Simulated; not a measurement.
**One shape, several levels: doublet [B2]+**

Aim: a comparison of 5 runs (UHF/3-21G, UB2PLYP/3-21G, UB2PLYP/6-31G, UB3LYP/3-21G, UBLYP/6-31G) of doublet [B2]+. 

Program for the calculation: unnamed code.

45 further runs of the same task are left out: 2 that didn't finish, 43 set aside as unsound or not needed.

**What is known from experiment.**

Diboron, B₂: measured properties of the free molecule

The values refer to gaseous B₂ in its triplet ground state, X ³Σg⁻, and all are taken from reference works. The bond length is given as 1.59 Å [1] and, for the equilibrium distance, as 1.589 Å [2]; the two agree to within rounding. The rotational constant Bₑ, from electronic spectroscopy, is 1.212 cm⁻¹ [4]. With the mass of ¹¹B it corresponds to the same bond length, so it is best compared with a calculation for ¹¹B₂. The harmonic stretching wavenumber ωₑ is 1051.3 cm⁻¹, also from electronic spectroscopy [4], and appears elsewhere as 1051 cm⁻¹ [3]. Anharmonicity has been removed from it, so its counterpart is a computed harmonic wavenumber, not a computed fundamental.

The bond strength is known much less closely. A bond enthalpy of 290 kJ/mol is given for B₂ → 2 B [5], a rounded textbook figure. Two older values are a dissociation energy of 3.0 ± 0.5 eV [1], which is also about 290 kJ/mol, and a D₀ of 276 ± 21 kJ/mol [6]. The three agree within the stated uncertainties, which are too wide to discriminate between calculations of good quality.

Sources

[1] a printed reference work, on molecular orbitals and bonding in diatomic molecules
[2] a printed reference work, on semiempirical orbital calculations compared with observed diatomic molecules
[3] a printed reference work, on vibrational spectra of diatomic molecules
[4] a printed reference work, on spectroscopic constants of diatomic molecules
[5] a printed reference work, on molecular orbitals of second-row diatomic molecules
[6] a printed reference work, on spatial-energy parameters and molecular dissociation energies

The runs below aren't set against these values.

### 1 Starting point

[B2]+ has 2 atoms, charge +1, and is taken as a doublet. As SMILES of the parent species, `B#B`. The shape is that of a GFN2-xTB optimisation. That shape belongs to the parent species and isn't relaxed for this state.

Bond lengths: B1–B2 1.405 Å.

### 2 A single-point energy at UHF/3-21G (run 1)

run.yaml reads:

```yaml
basis:
  gaussian: {orbitals: 3-21G.json}
crystal:
  periodic: [false, false, false]
  atoms:
    - symbol: B
      position_ang: [0.000000, 0.000000, 0.000000]
    - symbol: B
      position_ang: [0.000000, 0.000000, 1.405120]
total_charge: 1
magnetization: {spin_polarized: true, initial_magnetization: 1}
hamiltonian: {xc: hf}
accuracy: high
```

The basis set 3-21G is read from a file made from the Basis Set Exchange's data (not shown).

Launch:

```bash
$ dft run run.yaml --threads 1 --pin off --max-ram 2610MiB --events-out events.jsonl --progress --plain --runs-dir runs
```

What it wrote:

```text
Warning: RAYON_NUM_THREADS=1 ignored (pool sized by the plan → 1); use --threads N
Functional definition: HF
  name "HF"
  exchange = exact_x
  correlation = 0
383 factors; integrals over basis functions are off by at most 3.4e-9 eV
mean field evaluation 1: about -1316.7930 eV, gradient 4.7e0 eV
mean field evaluation 2: about -1316.7995 eV, gradient 4.8e0 eV
mean field evaluation 4: about -1317.1234 eV, gradient 4.0e-1 eV
mean field evaluation 8: about -1317.1259 eV, gradient 2.4e-4 eV
mean field evaluation 16: about -1317.1259 eV, gradient 4.6e-5 eV
mean field evaluation 32: about -1319.7333 eV, gradient 2.4e-2 eV
mean field evaluation 64: about -1319.7333 eV, gradient 2.6e-3 eV
mean field evaluation 96: about -1317.1259 eV, gradient 2.1e-4 eV
mean field evaluation 128: about -1319.3544 eV, gradient 4.7e0 eV
mean field evaluation 160: about -1317.9452 eV, gradient 5.9e-1 eV
mean field evaluation 192: about -1317.2221 eV, gradient 1.1e-3 eV
mean field -1319.73334134 eV, -48.4993057469 hartree, gradient 1.6e-8 eV, S^2 1.710839; 11 other end points of the search recorded, 0 dependent functions left out
reference -1319.73334134 eV, -48.4993057469 hartree; 5, 4 occupied and 13, 14 virtual orbitals, 383 factors
Total energy: -1319.73334134 eV, -48.4993057469 hartree
```

Run time: 0.38 s. Hardware: 1 thread of Arm Neoverse N1, shared host.

### 3 The energy at UB2PLYP/3-21G (run 2)

input.yaml reads:

```yaml
crystal:
  periodic: [false, false, false]
  atoms:
    - {symbol: B, position_ang: [0.000000, 0.000000, 0.000000]}
    - {symbol: B, position_ang: [0.000000, 0.000000, 1.405120]}
basis:
  gaussian:
    orbitals: 3-21G.json
total_charge: 1
magnetization:
  spin_polarized: true
  initial_magnetization: 1
hamiltonian:
  xc: {name: B2PLYP}
correlation:
  frozen_orbitals: {B: 1}
accuracy: high
```

The basis set 3-21G is read from a file made from the Basis Set Exchange's data (not shown).

Launch:

```bash
$ dft run input.yaml --threads 1 --pin off --max-ram 2610MiB --events-out events.jsonl --progress --plain --runs-dir runs
```

What it wrote:

```text
Warning: RAYON_NUM_THREADS=1 ignored (pool sized by the plan → 1); use --threads N
Functional definition: B2PLYP
  name "B2PLYP"
  parameter a = 0.53
  parameter c = 0.27
  exchange = (1 - a)*b88_x + a*exact_x
  correlation = (1 - c)*lyp_c + c*(mp2_os + mp2_ss)
383 factors; integrals over basis functions are off by at most 3.4e-9 eV
mean field evaluation 1: about -1322.5305 eV, gradient 3.8e0 eV
mean field evaluation 2: about -1322.5323 eV, gradient 3.8e0 eV
mean field evaluation 4: about -1322.6647 eV, gradient 1.8e-1 eV
mean field evaluation 8: about -1322.6648 eV, gradient 5.1e-4 eV
mean field evaluation 16: about -1322.6648 eV, gradient 3.8e-6 eV
mean field evaluation 32: about -1324.0647 eV, gradient 8.8e-4 eV
mean field evaluation 64: about -1324.0647 eV, gradient 3.0e-3 eV
mean field evaluation 96: about -1322.6648 eV, gradient 1.6e-7 eV
mean field evaluation 128: about -1323.3568 eV, gradient 2.1e-1 eV
mean field -1324.06466857 eV, -48.6584790866 hartree, gradient 4.5e-8 eV, S^2 1.667854; 12 other end points of the search recorded, 0 dependent functions left out
2 core orbitals not correlated: weight in the atoms' cores, before any rotation towards them, 1.000 or more for the frozen orbitals, at most 0.000 for the correlated occupied ones
reference -1324.06468529 eV, -48.6584797011 hartree; 3, 2 occupied and 13, 14 virtual orbitals, 383 factors
second order -1.25137490 eV of doubles, -0.00000000 eV of singles
Total energy: -1324.40255651 eV, -48.6708962396 hartree
```

Wall time 7.8 s (1 thread of Arm Neoverse N1, shared host); peak memory 0.093 GiB.

### 4 A single-point energy at UB2PLYP/6-31G (run 3)

in.yaml reads:

```yaml
crystal:
  periodic: [false, false, false]
  atoms:
    - {symbol: B, position_ang: [0.000000, 0.000000, 0.000000]}
    - {symbol: B, position_ang: [0.000000, 0.000000, 1.405120]}
basis:
  gaussian:
    orbitals: 6-31G
total_charge: 1
magnetization:
  spin_polarized: true
  initial_magnetization: 1
hamiltonian:
  xc: {name: B2PLYP}
correlation:
  frozen_orbitals: {B: 1}
accuracy: high
```

Launch:

```bash
$ dft run in.yaml --threads 1 --pin off --max-ram 2610MiB --events-out events.jsonl --progress --plain --runs-dir runs
```

What it wrote:

```text
Warning: RAYON_NUM_THREADS=1 ignored (pool sized by the plan → 1); use --threads N
[... 6 set-up lines as earlier in the session ...]
403 factors; integrals over basis functions are off by at most 2.8e-9 eV
mean field evaluation 1: about -1330.0492 eV, gradient 3.3e0 eV
mean field evaluation 2: about -1330.0501 eV, gradient 3.3e0 eV
mean field evaluation 4: about -1330.1660 eV, gradient 1.3e-1 eV
mean field evaluation 8: about -1330.1660 eV, gradient 3.9e-4 eV
mean field evaluation 16: about -1330.1660 eV, gradient 1.3e-6 eV
mean field evaluation 32: about -1331.2472 eV, gradient 2.8e0 eV
mean field evaluation 64: about -1330.1660 eV, gradient 1.2e-7 eV
mean field evaluation 96: about -1331.5996 eV, gradient 3.2e-1 eV
mean field -1331.60289101 eV, -48.9355036519 hartree, gradient 1.6e-8 eV, S^2 1.667392; 11 other end points of the search recorded, 0 dependent functions left out
2 core orbitals not correlated: weight in the atoms' cores, before any rotation towards them, 1.000 or more for the frozen orbitals, at most 0.000 for the correlated occupied ones
reference -1331.60290845 eV, -48.9355042927 hartree; 3, 2 occupied and 13, 14 virtual orbitals, 403 factors
second order -1.24417909 eV of doubles, -0.00000000 eV of singles
Total energy: -1331.93883681 eV, -48.9478494320 hartree
```

It took 7.5 s on 1 thread of Arm Neoverse N1, shared host; peak memory 0.094 GiB.

Run 4 isn't shown in full; the table further down has it.

### 5 The energy at UBLYP/6-31G (run 5)

in.yaml reads:

```yaml
crystal:
  periodic: [false, false, false]
  atoms:
    - {symbol: B, position_ang: [0.000000, 0.000000, 0.000000]}
    - {symbol: B, position_ang: [0.000000, 0.000000, 1.405120]}
basis:
  gaussian: {orbitals: 6-31G}
total_charge: 1
magnetization: {spin_polarized: true, initial_magnetization: 1}
hamiltonian: {xc: {name: BLYP}}
accuracy: high
```

Launch:

```bash
$ dft run in.yaml --threads 1 --pin off --max-ram 2610MiB --events-out events.jsonl --progress --plain --runs-dir runs
```

What it wrote:

```text
Warning: RAYON_NUM_THREADS=1 ignored (pool sized by the plan → 1); use --threads N
Functional definition: BLYP
  name "BLYP"
  parameter beta = 0.0042
  parameter a = 0.04918
  parameter b = 0.132
  parameter c = 0.2533
  parameter d = 0.349
  exchange = b88_x(beta = beta)
  correlation = lyp_c(a = a, b = b, c = c, d = d)
403 factors; integrals over basis functions are off by at most 2.8e-9 eV
mean field evaluation 1: about -1328.8030 eV, gradient 1.4e1 eV
mean field evaluation 2: about -1329.4103 eV, gradient 1.7e1 eV
mean field evaluation 4: about -1332.8701 eV, gradient 4.4e-1 eV
mean field evaluation 8: about -1332.8641 eV, gradient 1.5e-1 eV
mean field evaluation 16: about -1333.3634 eV, gradient 1.6e-1 eV
mean field evaluation 32: about -1333.2895 eV, gradient 3.3e-1 eV
mean field evaluation 64: about -1332.8709 eV, gradient 3.9e-1 eV
mean field evaluation 96: about -1332.8633 eV, gradient 2.8e-4 eV
mean field evaluation 128: about -1332.8633 eV, gradient 6.3e-4 eV
mean field evaluation 160: about -1332.5683 eV, gradient 1.2e-1 eV
mean field evaluation 192: about -1331.0537 eV, gradient 7.9e-1 eV
mean field evaluation 224: about -1333.2749 eV, gradient 9.2e-1 eV
mean field -1333.36466805 eV, -49.0002477638 hartree, gradient 4.5e-9 eV, S^2 1.610730; 26 other end points of the search recorded, 0 dependent functions left out
reference -1333.36470361 eV, -49.0002490706 hartree; 5, 4 occupied and 13, 14 virtual orbitals, 403 factors
Total energy: -1333.36470361 eV, -49.0002490706 hartree
```

It took 12 s on 1 thread of Arm Neoverse N1, shared host; peak memory 0.091 GiB.

### 6 All runs side by side

| run | level | frozen core orbitals | energy (Eh) | ⟨S²⟩ | wall time |
| --- | --- | --- | --- | --- | --- |
| 1 | UHF/3-21G | – | -48.499306 | 1.711 | 0.38 s |
| 2 | UB2PLYP/3-21G | 2 | -48.670896 | 1.668 | 7.8 s |
| 3 | UB2PLYP/6-31G | 2 | -48.947849 | 1.667 | 7.5 s |
| 4 | UB3LYP/3-21G | – | -48.737507 | 1.601 | 9.6 s |
| 5 | UBLYP/6-31G | – | -49.000249 | 1.611 | 12 s |

### 7 Results

| quantity | value |
| --- | --- |
| run 5: total energy | -49.00025 Eh |
| run 5: ⟨S²⟩ | 1.611 |

**Reading.** Totals of different functionals can't be ranked against each other. Spin contamination of the reference: run 1 ⟨S²⟩ = 1.71, run 2 ⟨S²⟩ = 1.67, run 3 ⟨S²⟩ = 1.67, run 5 ⟨S²⟩ = 1.61, run 4 ⟨S²⟩ = 1.60. Where it is this large, the reference is a mixture of spin states, and values that rest on it are in doubt. All runs together took 38 s, the longest 12 s.
